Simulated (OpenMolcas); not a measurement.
**A workflow on doublet [SiH2]+**

Aim: the energy (ROHF/6-31G*), then the energy (CASSCF(3,3)/6-31G*), then a single-point energy (CASPT2(3,3)/6-31G*), then the energy (SC-NEVPT2(3,3)/6-31G*), then a single-point energy (MRCI(3,3)/6-31G*) of doublet [SiH2]+. 

The results are computed with OpenMolcas 26.06.

**What is known from experiment.**

Silylene is a bent molecule with a singlet ground state, in which silicon keeps a lone pair of largely s character and binds the two hydrogens mainly through its p orbitals, so that the H–Si–H angle lies close to a right angle. Reference works give this angle as 92.5° [1] and, for the effective r₀ structure, 92.1° [4]; the Si–H bond length is given as 0.1516 nm [1].

The compiled rotational constants of the ground vibrational level are A₀ = 8.096 cm⁻¹, B₀ = 7.021 cm⁻¹ and C₀ = 3.700 cm⁻¹ [4]. Zero-point motion lowers them slightly, by roughly 2% or less, from the constants of the static equilibrium geometry.

The lone pair also governs the lowest singlet excitation, Ã ¹B₁ ← X̃¹A₁, which promotes one of its electrons into the empty out-of-plane p orbital. Laser-induced fluorescence in silane or disilane plasmas uses excitation at 580 nm [5]. This wavelength pumps a single vibronic band, and is neither an absorption maximum nor a vertical excitation energy.

For the energy of forming the molecule from the elements, a reference work gives an enthalpy of 273 ± 2 kJ/mol for the singlet at 298 K [3]. Older compiled values are lower: kinetic work is quoted at 243, 248, 254 ± 5 and 256 ± 5 kJ/mol [1], and another compilation gives 245.2 ± 15 kJ/mol at 298 K [2]. Later work supports a value near 273 kJ/mol, which is therefore the one to set beside a calculation. The comparison requires the singlet state, since the triplet lies well above it. As compiled figures, these values suit a general check of structure and energetics better than a fine test of method.

Sources

[1] a printed reference work, on structures and heats of formation of silylenes
[2] a printed reference work, on heats of formation of free radicals
[3] a printed reference work, on enthalpies of formation of free radicals
[4] a printed reference work, on rotational constants and geometry of small molecules
[5] a printed reference work, on laser-induced fluorescence detection of plasma species

This is context; the session makes no direct comparison.

### Step 1. Starting point

The species is [SiH2]+ (3 atoms), meant as a doublet with charge +1. As SMILES of the parent species, `[SiH2]`. Geometry: relaxed at PBE0-D4/def2-TZVP. That shape belongs to the parent species and isn't relaxed for this state.

Bond lengths: Si1–H2 1.525 Å, Si1–H3 1.525 Å. Angles: H2–Si1–H3 91.2°.

### Step 2. The energy at ROHF/6-31G(d) (spherical functions) (run 1)

step1.input reads:

```
>>> EXPORT MOLCAS_PRINT=2

&gateway
  baslib=$CurrDir
  coord
  3
  angstrom
  Si      -0.491200       0.468600      -0.213600
  H        0.840300       0.578600       0.522500
  H       -0.349100      -1.047200      -0.308900
  basis=6-31Gs
  group=NoSym

&seward

&scf
  uhf
  charge=1
  spin=2
  scramble=0.25
  prorbitals=1 1

&rasscf
  fileorb=$Project.UnaOrb
  spin=2
  nactel=1 0 0
  inactive=7
  ras2=1
  outorbitals=Canonical
  orblisting=Nothing
```

The basis set 6-31G* is read from a file made from the Basis Set Exchange's data (not shown).

Launch:

```sh
export MOLCAS_MEM=1860
pymolcas step1.input > step1.log
```

Output:

```text
--- Start Module: gateway ---
[...]
--- Stop Module: gateway /rc=_RC_ALL_IS_WELL_ ---
[...]
      Basis functions           22
[...]
--- Start Module: scf ---
[...]
       Convergence after  15 Iterations
[...]
::    Total SCF energy                               -289.6885665136
[...]
      Total spin, S                                     0.5034292619
[...]
--- Stop Module: scf /rc=_RC_ALL_IS_WELL_ ---
--- Start Module: rasscf ---
[...]
      Number of active orbitals                  1
[...]
      Spin quantum number                      0.5
[...]
      Active orbitals                            1
[...]
      Number of CSFs                             1
[...]
      Number of root(s) required                 1
[...]
      Convergence after  8 iterations
[...]
      printout of CI-coefficients larger than  0.05 for root  1
      energy=    -289.686802
      conf/sym  1     Coeff  Weight
             1  u   1.00000 1.00000
      Natural orbitals and occupation numbers for root  1
      sym 1:   1.000000
      ************************************************************************************************************************
      *                                                    Final results                                                     *
[...]
::    RASSCF root number  1 Total energy:   -289.68680151
[...]
      Total electronic charge=   15.000000
      Total            charge=    1.000000
[...]
      Dipole Moment (debye):
      Origin of the operator (angstrom)=   -0.4417    0.4214   -0.1921
                   X= -4.1738E-01               Y=  3.9824E-01               Z= -1.8152E-01           Total=  6.0477E-01
      Center of Charge (angstrom)
[...]
--- Stop Module: rasscf /rc=_RC_ALL_IS_WELL_ ---
[...]
```

Wall time 3.3 s (1 thread of Intel Xeon Platinum 8259CL at 2.50GHz (Skylake/Cascade Lake), shared host); peak memory 0.37 GiB.

### Step 3. A single-point energy at CASSCF(3,3)/6-31G(d) (spherical functions) (run 2)

step2.inp reads:

```
&GATEWAY
  BasLib=$CurrDir
  Coord
  3
  angstrom
  Si      -0.491200       0.468600      -0.213600
  H        0.840300       0.578600       0.522500
  H       -0.349100      -1.047200      -0.308900
  Basis=6-31Gs
  Group=NoSym

&SEWARD

&RASSCF
  FileOrb=$CurrDir/step1.RasOrb
  Spin=2
  Nactel=3 0 0
  Inactive=6
  Ras2=3
  OrbListing=Nothing
  OrbAppear=Compact
```

The basis set 6-31G* is read from a file made from the Basis Set Exchange's data (not shown).

Launch:

```sh
export MOLCAS_MEM=1860
pymolcas step2.inp > step2.log
```

Output:

```text
--- Start Module: gateway ---
[...]
--- Stop Module: gateway /rc=_RC_ALL_IS_WELL_ ---
--- Start Module: seward ---
[...]
      Basis functions           22
--- Stop Module: seward /rc=_RC_ALL_IS_WELL_ ---
[...]
--- Start Module: rasscf ---
[...]
      Number of active orbitals                  3
[...]
      Spin quantum number                      0.5
[...]
      Active orbitals                            3
[...]
      Number of CSFs                             8
[...]
      Number of root(s) required                 1
[...]
      Convergence after 39 iterations
[...]
      printout of CI-coefficients larger than  0.05 for root  1
      energy=    -289.703909
      conf/sym  111     Coeff  Weight
             1  2u0   0.99245 0.98497
             5  02u   0.05674 0.00322
             8  0u2   0.09659 0.00933
      Natural orbitals and occupation numbers for root  1
      sym 1:   1.972461   1.002224   0.025315
      ************************************************************************************************************************
      *                                                    Final results                                                     *
[...]
::    RASSCF root number  1 Total energy:   -289.70390934
[...]
      Total electronic charge=   15.000000
      Total            charge=    1.000000
[...]
      Dipole Moment (debye):
      Origin of the operator (angstrom)=   -0.4417    0.4214   -0.1921
                   X= -3.9643E-01               Y=  3.0469E-01               Z= -1.8072E-01           Total=  5.3165E-01
      Center of Charge (angstrom)
[...]
--- Stop Module: rasscf /rc=_RC_ALL_IS_WELL_ ---
[...]
```

Run time: 4.5 s. Hardware: 1 thread of Intel Xeon Platinum 8259CL at 2.50GHz (Skylake/Cascade Lake), shared host; peak memory 0.37 GiB.

### Step 4. A single-point energy at CASPT2(3,3)/6-31G(d) (spherical functions) (run 3)

step3.input reads:

```
&GATEWAY
BasLib
$CurrDir
Coord
3
angstrom
Si      -0.491200       0.468600      -0.213600
H        0.840300       0.578600       0.522500
H       -0.349100      -1.047200      -0.308900
Basis
6-31Gs
Group
NoSym
&SEWARD
&RASSCF
FileOrb
$CurrDir/step2.RasOrb
Spin
2
Nactel
3 0 0
Inactive
6
Ras2
3
OrbListing
Nothing
OrbAppear
Compact
&CASPT2
Imaginary
0.1
Frozen
5
```

The basis set 6-31G* is read from a file made from the Basis Set Exchange's data (not shown).

Launch:

```sh
export MOLCAS_MEM=1860
pymolcas step3.input > step3.log
```

Output:

```text
--- Start Module: gateway ---
[...]
--- Stop Module: gateway /rc=_RC_ALL_IS_WELL_ ---
[...]
      Basis functions           22
[...]
--- Start Module: rasscf ---
[...]
      Number of active orbitals                  3
[...]
      Spin quantum number                      0.5
[...]
      Active orbitals                            3
[...]
      Number of CSFs                             8
[...]
      Number of root(s) required                 1
[...]
      Convergence after  4 iterations
[...]
      printout of CI-coefficients larger than  0.05 for root  1
      energy=    -289.703909
      conf/sym  111     Coeff  Weight
             1  2u0   0.99245 0.98497
             5  02u   0.05674 0.00322
             8  0u2   0.09659 0.00933
      Natural orbitals and occupation numbers for root  1
      sym 1:   1.972461   1.002224   0.025314
      ************************************************************************************************************************
      *                                                    Final results                                                     *
[...]
::    RASSCF root number  1 Total energy:   -289.70390934
[...]
      Total electronic charge=   15.000000
      Total            charge=    1.000000
[...]
      Dipole Moment (debye):
      Origin of the operator (angstrom)=   -0.4417    0.4214   -0.1921
                   X= -3.9645E-01               Y=  3.0470E-01               Z= -1.8075E-01           Total=  5.3168E-01
      Center of Charge (angstrom)
[...]
--- Stop Module: rasscf /rc=_RC_ALL_IS_WELL_ ---
[...]
--- Start Module: caspt2 ---
[...]
 ###    WARNING: User changed nr of frozen orbitals.                         ###
 ###############################################################################
[...]
      E2 (Variational):          -0.0386392505
      Total energy:            -289.7425485866
[...]
      Reference weight:           0.98062
[...]
::    CASPT2 Root  1     Total energy:   -289.74254859
[...]
--- Stop Module: caspt2 /rc=_RC_ALL_IS_WELL_ ---
[...]
```

Wall time 3.3 s (1 thread of Intel Xeon Platinum 8259CL at 2.50GHz (Skylake/Cascade Lake), shared host); peak memory 0.37 GiB.

### Step 5. A single-point energy at SC-NEVPT2(3,3)/6-31G(d) (spherical functions) (run 4)

step4.inp reads:

```
&GATEWAY
BasLib = $CurrDir
Coord
3
angstrom
Si      -0.491200       0.468600      -0.213600
H        0.840300       0.578600       0.522500
H       -0.349100      -1.047200      -0.308900
Basis = 6-31Gs
Group = NoSym
&SEWARD
&RASSCF
FileOrb = $CurrDir/step2.RasOrb
Spin = 2
Nactel = 3 0 0
Inactive = 6
Ras2 = 3
OrbListing = Nothing
OrbAppear = Compact
&CASPT2
SC-NEVPT2
Frozen = 5
```

The basis set 6-31G* is read from a file made from the Basis Set Exchange's data (not shown).

Launch:

```sh
export MOLCAS_MEM=1860
pymolcas step4.inp > step4.log
```

Output:

```text
--- Start Module: gateway ---
[...]
--- Stop Module: gateway /rc=_RC_ALL_IS_WELL_ ---
[...]
      Basis functions           22
[...]
--- Start Module: rasscf ---
[...]
      Number of active orbitals                  3
[...]
      Spin quantum number                      0.5
[...]
      Active orbitals                            3
[...]
      Number of CSFs                             8
[...]
      Number of root(s) required                 1
[...]
      Convergence after  4 iterations
[...]
      printout of CI-coefficients larger than  0.05 for root  1
      energy=    -289.703909
      conf/sym  111     Coeff  Weight
             1  2u0   0.99245 0.98497
             5  02u   0.05674 0.00322
             8  0u2   0.09659 0.00933
      Natural orbitals and occupation numbers for root  1
      sym 1:   1.972461   1.002224   0.025314
      ************************************************************************************************************************
      *                                                    Final results                                                     *
[...]
::    RASSCF root number  1 Total energy:   -289.70390934
[...]
      Total electronic charge=   15.000000
      Total            charge=    1.000000
[...]
      Dipole Moment (debye):
      Origin of the operator (angstrom)=   -0.4417    0.4214   -0.1921
                   X= -3.9645E-01               Y=  3.0470E-01               Z= -1.8075E-01           Total=  5.3168E-01
      Center of Charge (angstrom)
[...]
--- Stop Module: rasscf /rc=_RC_ALL_IS_WELL_ ---
--- Start Module: caspt2 ---
[...]
 ###    WARNING: User changed nr of frozen orbitals.                         ###
 ###############################################################################
[...]
      E2 (Variational):          -0.0368535614
[...]
      E2 (Variational):          -0.0365750321
      Total energy:            -289.7404843682
[...]
      Reference weight:           0.98244
[...]
::    SC-NEVPT2 Root  1     Total energy:   -289.74048437
[...]
--- Stop Module: caspt2 /rc=_RC_ALL_IS_WELL_ ---
[...]
```

Wall time 2.6 s (1 thread of Intel Xeon Platinum 8259CL at 2.50GHz (Skylake/Cascade Lake), shared host); peak memory 0.37 GiB.

### Step 6. A single-point energy at MRCI(3,3)/6-31G(d) (spherical functions) (run 5)

step5.inp reads:

```
&gateway
  baslib=$CurrDir
  coord
  3
  angstrom
  Si      -0.491200       0.468600      -0.213600
  H        0.840300       0.578600       0.522500
  H       -0.349100      -1.047200      -0.308900
  basis=6-31Gs
  group=NoSym

&seward

&rasscf
  fileorb=$CurrDir/step2.RasOrb
  spin=2
  nactel=3 0 0
  inactive=6
  ras2=3
  orblisting=Nothing
  orbappear=Compact

&motra
  lumorb
  frozen=5

&guga
  electrons=5
  spin=2
  inactive=1
  active=3
  ciall=1

&mrci
  sdci
```

The basis set 6-31G* is read from a file made from the Basis Set Exchange's data (not shown).

Launch:

```sh
export MOLCAS_MEM=1860
pymolcas step5.inp > step5.log
```

Output:

```text
--- Start Module: gateway ---
[...]
--- Stop Module: gateway /rc=_RC_ALL_IS_WELL_ ---
[...]
      Basis functions           22
[...]
      Number of active orbitals                  3
[...]
      Spin quantum number                      0.5
[...]
      Active orbitals                            3
[...]
      Number of CSFs                             8
[...]
      Number of root(s) required                 1
[...]
      Convergence after  4 iterations
[...]
      printout of CI-coefficients larger than  0.05 for root  1
      energy=    -289.703909
      conf/sym  111     Coeff  Weight
             1  2u0   0.99245 0.98497
             5  02u   0.05674 0.00322
             8  0u2   0.09659 0.00933
      Natural orbitals and occupation numbers for root  1
      sym 1:   1.972461   1.002224   0.025314
      ************************************************************************************************************************
      *                                                    Final results                                                     *
[...]
::    RASSCF root number  1 Total energy:   -289.70390934
[...]
      Dipole Moment (debye):
      Origin of the operator (angstrom)=   -0.4417    0.4214   -0.1921
                   X= -3.9645E-01               Y=  3.0470E-01               Z= -1.8075E-01           Total=  5.3168E-01
      Center of Charge (angstrom)
[...]
      *** WARNING: Default frozen orbitals is overwritten by user input.
      *** Default values:   2
[...]
--- Start Module: guga ---
[...]
--- Stop Module: guga /rc=_RC_ALL_IS_WELL_ ---
--- Start Module: mrci ---
[...]
       (But an ACPF correction will be computed)
       USE THE DEFAULT ACPF G-VALUE GFAC=  0.40000000000000002
[...]
                      CI ENERGY:  -289.75742571
[...]
                ACPF CORRECTION:    -0.00145803
[...]
      Total electronic charge=   15.000000
      Total            charge=    1.000000
[...]
     ACPF CORRECTION:     -0.00145803
[...]
  CI State   1     Total energy:   -289.75742571     QDav:     -0.00247500     QACPF:     -0.00145803
[...]
--- Stop Module: mrci /rc=_RC_ALL_IS_WELL_ ---
[...]
```

Wall time 2.8 s (1 thread of Intel Xeon Platinum 8259CL at 2.50GHz (Skylake/Cascade Lake), shared host); peak memory 0.37 GiB.

### Step 7. Outcome

| quantity | value |
| --- | --- |
| run 1, ROHF/6-31G*: total energy | -289.68680 Eh |
| run 2, CASSCF(3,3)/6-31G* | no result (a known fault or a wrong state: its values are left out) |
| run 3, CASPT2(3,3)/6-31G* | no result (a known fault or a wrong state: its values are left out) |
| run 4, SC-NEVPT2(3,3)/6-31G* | no result (a known fault or a wrong state: its values are left out) |
| run 5, MRCI(3,3)/6-31G* | no result (a known fault or a wrong state: its values are left out) |

Mulliken charges (run 1, ROHF/6-31G*) run from +0.03 on H2 to +0.94 on Si1; they depend strongly on the basis. 4 of the 5 runs ended normally but are set aside, since settings or state are in doubt.
